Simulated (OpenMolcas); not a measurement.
# GeH3F (fluorogermane) at HF/ANO-RCC-VDZP (sfX2C)

What is the vertical ionisation energy of GeH3F (fluorogermane) at HF/ANO-RCC-VDZP (sfX2C)? 

The results are computed with OpenMolcas 26.06.

**What is known from experiment.**

Vibrational spectroscopy of the gas gives all six fundamentals of this C₃ᵥ molecule, here as compiled values. The Ge–H stretches lie at 2120.6 cm⁻¹ (ν₁, a₁) and 2131.8 cm⁻¹ (ν₄, e) [1]. The GeH₃ deformations follow at 859.0 cm⁻¹ (ν₂, a₁) and 874.2 cm⁻¹ (ν₅, e), the Ge–F stretch at 689.1 cm⁻¹ (ν₃, a₁) and the GeH₃ rock at 642.5 cm⁻¹ (ν₆, e) [1]. These are observed fundamentals, so they include anharmonicity. It matters most for the Ge–H stretches, where harmonic wavenumbers lie higher by very roughly 70 cm⁻¹.

Microwave and infrared spectroscopy together give a Ge–F bond length of 1.732 Å in the gas, also a compiled value [2]. Zero-point motion generally makes a bond length derived from rotational constants slightly longer than the equilibrium one, here by perhaps a few thousandths of an ångström.

Photoelectron spectroscopy of the gas gives a compiled vertical ionisation energy of 12.3 eV for the 2e orbital [3]. The label counts valence orbitals only, since an all-electron numbering would also include e orbitals of the germanium core. The matching calculated quantity is the energy difference between cation and neutral molecule, both at the neutral geometry; an adiabatic value would also include the relaxation of the cation.

Sources

[1] a printed reference work, on vibrational frequencies of small polyatomic molecules
[2] a printed reference work, on gas-phase molecular structures, bond lengths and angles
[3] a printed reference work, on photoelectron ionization energies of small inorganic molecules

The runs below aren't set against these values.

### 1 The molecule

GeH3F has 5 atoms, charge 0, and is taken as a singlet. SMILES: `[F][GeH3]`. The coordinates come from a PBE0-D4/def2-TZVP relaxation.

Bond lengths: F1–Ge2 1.742 Å, Ge2–H3 1.533 Å, Ge2–H4 1.533 Å, Ge2–H5 1.533 Å. Angles: F1–Ge2–H3 106.2°, F1–Ge2–H4 106.2°, F1–Ge2–H5 106.3°, H3–Ge2–H4 112.5°, H3–Ge2–H5 112.5°, H4–Ge2–H5 112.5°.

### 2 A single-point energy at HF/ANO-RCC-VDZP (sfX2C)

File coord.xyz:

```xyz
5

F     -1.046500     0.474300     1.162200
Ge     0.068200    -0.041600    -0.072800
H      1.331000    -0.512000     0.658600
H     -0.627800    -1.178000    -0.831200
H      0.325100     1.183600    -0.958100
```

File job.input:

```
* FGeH3 Hartree-Fock

&GATEWAY
  Coord=coord.xyz
  Basis=ANO-RCC-VDZP
  Group=NoSym
  RX2C

&SEWARD
  Expert

&SCF
  PrOrbitals=0
```

Run with:

```
$ export MOLCAS_MEM=1860
$ pymolcas job.input > job.log
```

Log:

```text
--- Start Module: gateway ---
[...]
--- Stop Module: gateway /rc=_RC_ALL_IS_WELL_ ---
--- Start Module: seward ---
[...]
 ###    WARNING:  EXPERT option is ON!                                       ###
 ###############################################################################
               SEWARD will generate:
[...]
      Basis functions           56
--- Stop Module: seward /rc=_RC_ALL_IS_WELL_ ---
[...]
--- Start Module: scf ---
[...]
       Convergence after  10 Iterations
[...]
::    Total SCF energy                              -2198.4207214271
[...]
      Total spin, S                                     0.0000000000
[...]
      Total electronic charge=   44.000000
      Total            charge=   -0.000000
[...]
      Dipole Moment (debye):
      Origin of the operator (angstrom)=   -0.1439    0.0565    0.1622
                   X=  1.9140E+00               Y= -8.8529E-01               Z= -2.1209E+00           Total=  2.9909E+00
      Quadrupole Moment (debye*angstrom):
[...]
--- Stop Module: scf /rc=_RC_ALL_IS_WELL_ ---
[...]
```

Run time: 8.4 s. Hardware: 1 thread of Intel Xeon Platinum 8259CL at 2.50GHz (Skylake/Cascade Lake), shared host; peak memory 0.41 GiB.

### 3 The doublet cation

coord.xyz is that of step 2.

File job.inp:

```
* FGeH3 Hartree-Fock
&gateway
coord = coord.xyz
basis = ANO-RCC-VDZP
group = NoSym
rx2c
&seward
expert
&scf
uhf
charge = 1
spin = 2
prorbitals = 0
```

Run with:

```
$ export MOLCAS_MEM=1860
$ pymolcas job.inp > job.log
```

Log:

```text
--- Start Module: gateway ---
[...]
--- Stop Module: gateway /rc=_RC_ALL_IS_WELL_ ---
--- Start Module: seward ---
[...]
 ###    WARNING:  EXPERT option is ON!                                       ###
 ###############################################################################
               SEWARD will generate:
[...]
      Basis functions           56
--- Stop Module: seward /rc=_RC_ALL_IS_WELL_ ---
[...]
--- Start Module: scf ---
[...]
       Convergence after  51 Iterations
[...]
::    Total SCF energy                              -2197.9652296558
[...]
      Total spin, S                                     0.5301975303
[...]
      Total electronic charge=   43.000000
      Total            charge=    1.000000
[...]
      Dipole Moment (debye):
      Origin of the operator (angstrom)=   -0.1439    0.0565    0.1622
                   X=  3.3211E+00               Y= -2.7285E+00               Z= -3.1827E+00           Total=  5.3483E+00
      Center of Charge (angstrom)
[...]
--- Stop Module: scf /rc=_RC_ALL_IS_WELL_ ---
[...]
```

Run time: 12 s. Hardware: 1 thread of Intel Xeon Platinum 8259CL at 2.50GHz (Skylake/Cascade Lake), shared host; peak memory 0.41 GiB.

### 4 What came out

Level: HF/ANO-RCC-VDZP (sfX2C).

| quantity | value |
| --- | --- |
| singlet GeH3F: total energy | -2198.42072 Eh |
| singlet GeH3F: dipole moment | 2.99 D |
| singlet GeH3F: HOMO energy | -13.38 eV |
| singlet GeH3F: LUMO energy | 2.45 eV |
| singlet GeH3F: HOMO–LUMO gap | 15.83 eV |
| doublet cation: total energy | -2197.96523 Eh |
| doublet cation: HOMO energy (highest over α and β) | -19.74 eV |
| doublet cation: LUMO energy (lowest over α and β) | -11.46 eV |
| doublet cation: ⟨S²⟩ | 0.811 |
| vertical ionisation energy (to the doublet cation) | 12.395 eV |

In words: The vertical ionisation energy comes to 12.39 eV (286 kcal/mol). The negative HOMO energy of the first species, 13.38 eV, lies 0.99 eV above that difference. Mulliken charges (doublet cation) run from -0.55 on F1 to +1.47 on Ge2; they depend strongly on the basis.
